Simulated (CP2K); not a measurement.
# PM6 run of CF4 (tetrafluoromethane)

What is the energy change on altering one bond length of CF4 (tetrafluoromethane) at PM6? 

Program for the calculation: CP2K 2026.2.

7 further runs of the same task are left out: 5 that didn't finish, 2 set aside as unsound or not needed.

**What is known from experiment.**

Reference works give the enthalpy of formation of the gas from the elements as −933.03 kJ/mol under standard conditions [1] and as −933.2 kJ/mol [2]; a compiled value for 0 K is −927.9 kJ/mol [3]. The last is the closest to a calculated reaction energy, but it still contains zero-point motion. That of the molecule amounts to roughly 45 kJ/mol and is offset only in part by that of the elements.

The mean static polarisability, from the dielectric constant, is compiled as 4.270 × 10⁻⁴⁰ C² m² J⁻¹ [5]. A compiled polarisability volume of 38.38 × 10⁻²⁵ cm³ [6] is the same quantity in other units, and the two agree. A dielectric measurement also takes in the vibrational polarisation, which is large for the strongly polar C–F bonds, so a purely electronic polarisability at fixed nuclei lies lower.

The compiled proton affinity is 529.3 kJ/mol [4]. X-ray photoelectron spectroscopy of the free molecule gave a C 1s binding energy of 301.8 ± 0.2 eV, a compiled value from work of 1970 [7].

Two values are less secure. The compiled F 1s binding energy, 695.0 ± 0.2 eV by the same technique [7], is an old one and lies somewhat below later determinations. The first ionisation energy is compiled as 16.0 eV [8], but CF₄⁺ dissociates promptly to CF₃⁺ and F, so this figure is unsuitable for comparison with an adiabatic energy.

Sources

[1] a printed reference work, on standard thermodynamic data of inorganic and organic substances
[2] a printed reference work, on thermochemical and physical properties of inorganic compounds
[3] a printed reference work, on standard thermodynamic properties of substances
[4] a printed reference work, on gas-phase proton affinities of small molecules
[5] a printed reference work, on molecular polarisabilities and hyperpolarisabilities of small molecules
[6] a printed reference work, on physical properties of adsorbate gases and vapors
[7] a printed reference work, on core-level binding energies of small gas molecules
[8] a printed reference work, on ionization and energy loss in detector gases

This is context; the session makes no direct comparison.

## (1) Starting point

CF4 has 5 atoms, charge 0, and is taken as a singlet. As SMILES, `FC(F)(F)F`. The shape is that of a PBE0-D4/def2-TZVP optimisation.

Bond lengths: F1–C2 1.318 Å, C2–F3 1.318 Å, C2–F4 1.318 Å, C2–F5 1.318 Å. Angles: F1–C2–F3 109.5°, F1–C2–F4 109.5°, F1–C2–F5 109.5°, F3–C2–F4 109.5°, F3–C2–F5 109.5°, F4–C2–F5 109.5°.

## (2) A single-point energy at PM6

Input file molecule.xyz:

```xyz
5

F     -0.850100     0.025300     0.989500
C      0.010000    -0.014700    -0.008300
F      1.157500    -0.501300     0.420100
F     -0.464000    -0.786000    -0.966200
F      0.196600     1.203000    -0.476700
```

Input file job.inp:

```
&GLOBAL
  PROJECT job
  RUN_TYPE ENERGY
  PRINT_LEVEL MEDIUM
&END GLOBAL

&FORCE_EVAL
  METHOD QUICKSTEP
  &DFT
    CHARGE 0
    MULTIPLICITY 1
    &QS
      METHOD PM6
      EPS_DEFAULT 1.0E-10
      &SE
        &COULOMB
          CUTOFF [angstrom] 50
          RC_RANGE [angstrom] 0
        &END COULOMB
        &EXCHANGE
          CUTOFF [angstrom] 50
          RC_RANGE [angstrom] 0
        &END EXCHANGE
      &END SE
    &END QS
    &POISSON
      PERIODIC NONE
      POISSON_SOLVER ANALYTIC
    &END POISSON
    &SCF
      SCF_GUESS ATOMIC
      EPS_SCF 1.0E-06
      MAX_SCF 50
      &OT ON
        MINIMIZER DIIS
        PRECONDITIONER FULL_ALL
      &END OT
      &OUTER_SCF
        EPS_SCF 1.0E-06
        MAX_SCF 8
      &END OUTER_SCF
    &END SCF
    &PRINT
      &MOMENTS
        PERIODIC F
        REFERENCE COM
        MAX_MOMENT 1
      &END MOMENTS
      &MO_CUBES
        NLUMO 5
        NHOMO -1
        WRITE_CUBE F
      &END MO_CUBES
      &HIRSHFELD OFF
      &END HIRSHFELD
    &END PRINT
  &END DFT
  &SUBSYS
    &CELL
      ABC [angstrom] 10 10 10
      PERIODIC NONE
    &END CELL
    &TOPOLOGY
      COORD_FILE_NAME molecule.xyz
      COORD_FILE_FORMAT XYZ
      &CENTER_COORDINATES
      &END CENTER_COORDINATES
    &END TOPOLOGY
  &END SUBSYS
&END FORCE_EVAL
```

The run is started by

```sh
$ OMP_NUM_THREADS=1 cp2k.psmp -i job.inp -o job.out
```

Output:

```text
CP2K| version string:                                       CP2K version 2026.2
[...]
 GLOBAL| Method name                                                        CP2K
[...]
 GLOBAL| Run type                                                         ENERGY
[...]
                             - Atoms:                                          5
[...]
                             - Spherical basis functions:                     20
[...]
 Number of electrons:                                                         32
[...]
     1 OT DIIS     0.15E+00    0.0     0.33417035       -69.5413620616 -6.95E+01
[...]
     5 OT DIIS     0.15E+00    0.0     0.00000038       -73.7930902396 -5.34E-10
  *** SCF run converged in     5 steps ***
  Core-core repulsion energy [eV]:                           2695.18784077525379
  Core Hamiltonian energy [eV]:                             -3355.61709665032276
  Two-electron integral energy [eV]:                        -2695.16569719112022
  Electronic energy [eV]:                                   -4703.19994524588310
  Total energy [eV]:                                        -2008.01210447062908
  Atomic reference energy [eV]:                              1998.51899864306279
  Heat of formation [kcal/mol]:                              -218.91623835456340
[...]
 SE_DIPOLE| Moment [Debye]          0.00000780      -0.00035652      -0.00020554
 SE_DIPOLE| Derivative [a.u.]       0.00000000       0.00000000       0.00000000
 *** WARNING in qs_scf_post_se.F:140 :: Printing of MO cube files not ***
 *** implemented for Semi-Empirical method.                           ***
 ENERGY| Total FORCE_EVAL ( QS ) energy [hartree]            -73.793090239577054
[...]
```

Run time: 0.5 s. Hardware: 1 thread of Arm Neoverse V2, shared host.

## (3) The distorted shape, same level

Input file molecule.xyz:

```xyz
5

F     -0.707905     0.256682     1.276860
C      0.152195     0.216682     0.279060
F      1.299695    -0.269918     0.707460
F     -0.464000    -0.786000    -0.966200
F      0.338795     1.434382    -0.189340
```

Input file molecule.inp:

```
&force_eval
   method QUICKSTEP
   &dft
      charge 0
      multiplicity 1
      &qs
         method PM6
         eps_default 1.0E-10
         &se
            &coulomb
               cutoff [angstrom] 50
               rc_range [angstrom] 0
            &end
            &exchange
               cutoff [angstrom] 50
               rc_range [angstrom] 0
            &end
         &end
      &end
      &poisson
         periodic NONE
         poisson_solver ANALYTIC
      &end
      &scf
         scf_guess ATOMIC
         eps_scf 1.0E-06
         max_scf 50
         &ot ON
            minimizer DIIS
            preconditioner FULL_ALL
         &end
         &outer_scf
            eps_scf 1.0E-06
            max_scf 8
         &end
      &end
      # extra output
      &print
         &moments
            periodic F
            reference COM
            max_moment 1
         &end
         &mo_cubes
            nlumo 5
            nhomo -1
            write_cube F
         &end
         &hirshfeld OFF
         &end
      &end
   &end
   # structure
   &subsys
      &cell
         abc [angstrom] 10 10.2 10.2
         periodic NONE
      &end
      &topology
         coord_file_name molecule.xyz
         coord_file_format XYZ
         &center_coordinates
         &end
      &end
   &end
&end

&global
   project molecule
   run_type ENERGY
   print_level MEDIUM
&end
```

The run is started by

```sh
$ OMP_NUM_THREADS=1 cp2k.psmp -i molecule.inp > molecule.out 2>&1
```

Output:

```text
CP2K| version string:                                       CP2K version 2026.2
[...]
 GLOBAL| Method name                                                        CP2K
[...]
 GLOBAL| Run type                                                         ENERGY
[...]
                             - Atoms:                                          5
[...]
                             - Spherical basis functions:                     20
[...]
 Number of electrons:                                                         32
[...]
     1 OT DIIS     0.15E+00    0.0     0.32750715       -69.6631873365 -6.97E+01
[...]
     8 OT DIIS     0.15E+00    0.0     0.00000033       -73.7230153887 -1.62E-10
  *** SCF run converged in     8 steps ***
  Core-core repulsion energy [eV]:                           2559.41020229482092
  Core Hamiltonian energy [eV]:                             -3348.31722533556285
  Two-electron integral energy [eV]:                        -2434.39649552829133
  Electronic energy [eV]:                                   -4565.51547309970829
  Total energy [eV]:                                        -2006.10527080488737
  Atomic reference energy [eV]:                              1998.51899864306279
  Heat of formation [kcal/mol]:                              -174.94360591431087
[...]
 SE_DIPOLE| Moment [Debye]         -0.38030824      -0.61918974      -0.76876947
 SE_DIPOLE| Derivative [a.u.]       0.00000000       0.00000000       0.00000000
 *** WARNING in qs_scf_post_se.F:140 :: Printing of MO cube files not ***
 *** implemented for Semi-Empirical method.                           ***
 ENERGY| Total FORCE_EVAL ( QS ) energy [hartree]            -73.723015388706060
[...]
```

Run time: 0.52 s. Hardware: 1 thread of Arm Neoverse V2, shared host.

## (4) What came out

At PM6:

| quantity | value |
| --- | --- |
| first shape: total energy | -73.79309 Eh |
| first shape: dipole moment | 0.00 D |
| first shape: heat of formation | -218.9 kcal/mol |
| distorted shape: total energy | -73.72302 Eh |
| distorted shape: dipole moment | 1.06 D |
| distorted shape: heat of formation | -174.9 kcal/mol |
| energy change with the C2–F4 bond stretched from 1.318 to 1.713 Å | 1.907 eV |

**Reading.** With the C2–F4 bond stretched from 1.318 to 1.713 Å the energy rises by 1.91 eV (44 kcal/mol). The first shape isn't relaxed at this level, so the change isn't measured from a minimum.
